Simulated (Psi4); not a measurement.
# TlCl (SMILES [Cl][Tl]) at DSD-PBEP86/def2-TZVPP (core potential, density fitting for correlation)

What is the vertical singlet–triplet gap of TlCl at DSD-PBEP86/def2-TZVPP (core potential, density fitting for correlation)? 

Program for the calculation: Psi4 1.11.

1 further run of the same task is left out (it didn't finish).

**What is known from experiment.**

Thallium monochloride, TlCl, as a free molecule

Gaseous TlCl is a closed-shell diatomic in which thallium(I) keeps its 6s pair and is bound to chlorine by a largely ionic bond. In the $X\,^1\Sigma^+$ ground state, compiled spectroscopic constants give an equilibrium bond length $r_e = 2.485$ Å, a rotational constant $B_e = 0.0914\ \mathrm{cm^{-1}}$ and a harmonic frequency $\omega_e = 283.7\ \mathrm{cm^{-1}}$ [1]. The length and the rotational constant are consistent with each other for $^{205}\mathrm{Tl}^{35}\mathrm{Cl}$.

The polarity of the bond shows in the dipole moment, compiled as $4.44 \pm 0.09$ D [7]; this is an older value, and later measurements give about 4.54 D. It shows also in the $^{35}\mathrm{Cl}$ quadrupole coupling, $eQq/h = -15.8$ MHz from microwave hyperfine structure [6], far smaller in magnitude than in covalent $\mathrm{Cl_2}$. Another compilation gives the same magnitude without regard to sign [5].

For the strength of the bond, reference works give $D_0 = 369\ \mathrm{kJ\,mol^{-1}}$ for $^{205}\mathrm{Tl}^{35}\mathrm{Cl}$ [2], a dissociation energy of $364\ \mathrm{kJ\,mol^{-1}}$ [4], and a rounded 3.8 eV [3], which is compatible with both. Spin-orbit coupling is decisive here: it lowers the free thallium atom by roughly 0.6 eV relative to its multiplet average, so a calculation without it overestimates the dissociation energy by an amount of that order.

In the ultraviolet, the molecule has an absorption maximum at 251.9 nm [3], which is a band position and not an adiabatic excitation energy.

Sources

[1] a printed reference work, on spectroscopic constants of diatomic molecules
[2] a printed reference work, on Group 13 diatomic hydrides and halides
[3] a printed reference work, on molecular absorption spectrometry of diatomic metal halides
[4] a printed reference work, on melting points, boiling points and bond dissociation energies
[5] a printed reference work, on nuclear quadrupole coupling in diatomic halides
[6] a printed reference work, on nuclear quadrupole coupling constants and chemical bonding
[7] a printed reference work, on gas-phase electric dipole moments of inorganic molecules

This is context; the session makes no direct comparison.

### Step 1. Starting point

The species is TlCl (2 atoms), meant as a singlet with charge 0. SMILES: `[Cl][Tl]`. Geometry: the measured bond length.

Bond lengths: Cl1–Tl2 2.485 Å.

### Step 2. The energy at DSD-PBEP86/def2-TZVPP (core potential, density fitting for correlation)

cltl_ase.py

```python
import numpy as np
from ase.calculators.psi4 import Psi4
from ase import Atoms

mol = Atoms(['Cl', 'Tl'], positions=[
    [0.000000, 0.000000, 0.000000],
    [0.000000, 0.000000, 2.484826],
])
calc = Psi4(atoms=mol, method='dsd-pbep86', basis='def2-TZVPP', memory='1600MB', num_threads=1, charge=0, multiplicity=1, label='calc')
calc.psi4.set_options({'puream': True, 'e_convergence': 1e-09, 'd_convergence': 1e-08, 'scf_type': 'pk', 'dft_radial_points': 99, 'dft_spherical_points': 590, 'num_frozen_docc': 9})
mol.calc = calc

print(f'energy: {mol.get_potential_energy():.6f} eV')
```

The run is started by

```console
$ python cltl_ase.py
```

calc.dat:

```text
[...]
    !!!  WARNING: ECP capability is in beta. Please check occupations closely.  !!!
[...]
  Running in c1 symmetry.
[...]
  Nuclear repulsion =   76.027965020162384
[...]
  Multiplicity = 1
[...]
  Nalpha       = 19
  Nbeta        = 19
[...]
    Number of basis functions: 92
[...]
   @RKS iter   1:  -631.76508044546381   -1.12753e+00   4.66219e-03 DIIS/ADIIS
[...]
   @RKS iter  11:  -631.84612421931206   -1.47793e-12   8.60390e-09 DIIS
[...]
    Orbital Energies [Eh]
    ---------------------
    Doubly Occupied:
       1A   -103.606369     2A    -10.111153     3A     -7.674724
       4A     -7.673614     5A     -7.673614     6A     -5.447788
       7A     -3.326170     8A     -3.326170     9A     -3.319650
      10A     -0.930132    11A     -0.801018    12A     -0.801018
      13A     -0.795019    14A     -0.795019    15A     -0.788548
      16A     -0.484638    17A     -0.366815    18A     -0.366815
      19A     -0.331467
[...]
  @RKS Final Energy:  -631.84612421931206
   => Energetics <=
    Nuclear Repulsion Energy =             76.0279650201623838
    One-Electron Energy =               -1089.7701395588837840
    Two-Electron Energy =                 394.2766143829435350
    DFT Exchange-Correlation Energy =     -12.3805640635342300
    Empirical Dispersion Energy =           0.0000000000000000
    VV10 Nonlocal Energy =                  0.0000000000000000
    Total Energy =                       -631.8461242193121734
[...]
 Multipole Moments:
 ------------------------------------------------------------------------------------
     Multipole            Electronic (a.u.)      Nuclear  (a.u.)        Total (a.u.)
 ------------------------------------------------------------------------------------
 L = 1.  Multiply by 2.5417464519 to convert [e a0] to [Debye]
 Dipole X            :          0.0000001            0.0000000            0.0000001
 Dipole Y            :         -0.0000001            0.0000000           -0.0000001
 Dipole Z            :         55.6260226          -53.8212269            1.8047957
 Magnitude           :                                                    1.8047957
[...]
```

Standard output:

```text
energy: -17201.089082 eV
```

Wall time 11 s (1 thread of Intel Xeon Platinum 8259CL at 2.50GHz (Skylake/Cascade Lake), shared host); peak memory 0.6 GiB.

### Step 3. The triplet at the same level

input.dat

```
memory 1600 mb

molecule {
  0 3
  Cl     0.000000     0.000000     0.000000
  Tl     0.000000     0.000000     2.484826
  units angstrom
  symmetry c1
  no_reorient
  no_com
}

set basis def2-TZVPP
set reference uks
set puream true
set e_convergence 1e-09
set d_convergence 1e-08
set scf_type pk
set dft_radial_points 99
set dft_spherical_points 590
set num_frozen_docc 9
set maxiter 100

energy_value, wavefunction = energy("dsd-pbep86", return_wfn=True)
print_variables()
```

The run is started by

```console
$ psi4 input.dat output.dat -n 1
```

output.dat:

```text
[...]
    !!!  WARNING: ECP capability is in beta. Please check occupations closely.  !!!
[...]
  Running in c1 symmetry.
[...]
  Nuclear repulsion =   76.027965020162384
[...]
  Multiplicity = 3
[...]
  Nalpha       = 20
  Nbeta        = 18
[...]
    Number of basis functions: 92
[...]
   @UKS iter   1:  -631.63721471978351   -9.27839e-01   4.07606e-03 ADIIS/DIIS
[...]
   @UKS iter  17:  -631.70915596590919   -1.53477e-11   5.74298e-09 DIIS
[...]
   @S^2 Observed:                2.027294339E+00
[...]
    Orbital Energies [Eh]
    ---------------------
    Alpha Occupied:
       1A   -103.697298     2A    -10.199631     3A     -7.774237
       4A     -7.759704     5A     -7.759422     6A     -5.463128
       7A     -3.341101     8A     -3.340710     9A     -3.333768
      10A     -1.019336    11A     -0.819056    12A     -0.818075
      13A     -0.809945    14A     -0.808801    15A     -0.806642
      16A     -0.549755    17A     -0.439174    18A     -0.436083
      19A     -0.415912    20A     -0.188722
    Alpha Virtual:
      21A     -0.027350    22A      0.023296    23A      0.102600
      24A      0.110692    25A      0.135126    26A      0.201253
[...]
  @UKS Final Energy:  -631.70915596590919
   => Energetics <=
    Nuclear Repulsion Energy =             76.0279650201623838
    One-Electron Energy =               -1088.0907938318937340
    Two-Electron Energy =                 392.7125888845091595
    DFT Exchange-Correlation Energy =     -12.3589160386869743
    Empirical Dispersion Energy =           0.0000000000000000
    VV10 Nonlocal Energy =                  0.0000000000000000
    Total Energy =                       -631.7091559659091899
[...]
 Multipole Moments:
 ------------------------------------------------------------------------------------
     Multipole            Electronic (a.u.)      Nuclear  (a.u.)        Total (a.u.)
 ------------------------------------------------------------------------------------
 L = 1.  Multiply by 2.5417464519 to convert [e a0] to [Debye]
 Dipole X            :          0.0000001            0.0000000            0.0000001
 Dipole Y            :          0.0000002            0.0000000            0.0000002
 Dipole Z            :        -97.9093662           98.6084528            0.6990866
 Magnitude           :                                                    0.6990866
[...]
```

Wall time 14 s (1 thread of Intel Xeon Platinum 8259CL at 2.50GHz (Skylake/Cascade Lake), shared host); peak memory 0.59 GiB.

### Step 4. Summary of results

Level: DSD-PBEP86/def2-TZVPP (core potential, density fitting for correlation), 9 core orbitals frozen.

| quantity | value |
| --- | --- |
| singlet: total energy | -632.12837 Eh |
| singlet: HOMO energy (SCF part's orbitals) | -9.02 eV |
| singlet: LUMO energy (SCF part's orbitals) | -0.41 eV |
| singlet: HOMO–LUMO gap (SCF part's orbitals) | 8.61 eV |
| triplet: total energy | -631.97351 Eh |
| triplet: HOMO energy (SCF part's orbitals) (highest over α and β) | -5.14 eV |
| triplet: LUMO energy (SCF part's orbitals) (lowest over α and β) | -3.83 eV |
| triplet: ⟨S²⟩ | 2.027 |
| vertical energy of the triplet above the singlet | 4.214 eV |

In words: At this shape the triplet lies 4.21 eV (97 kcal/mol) above the singlet.
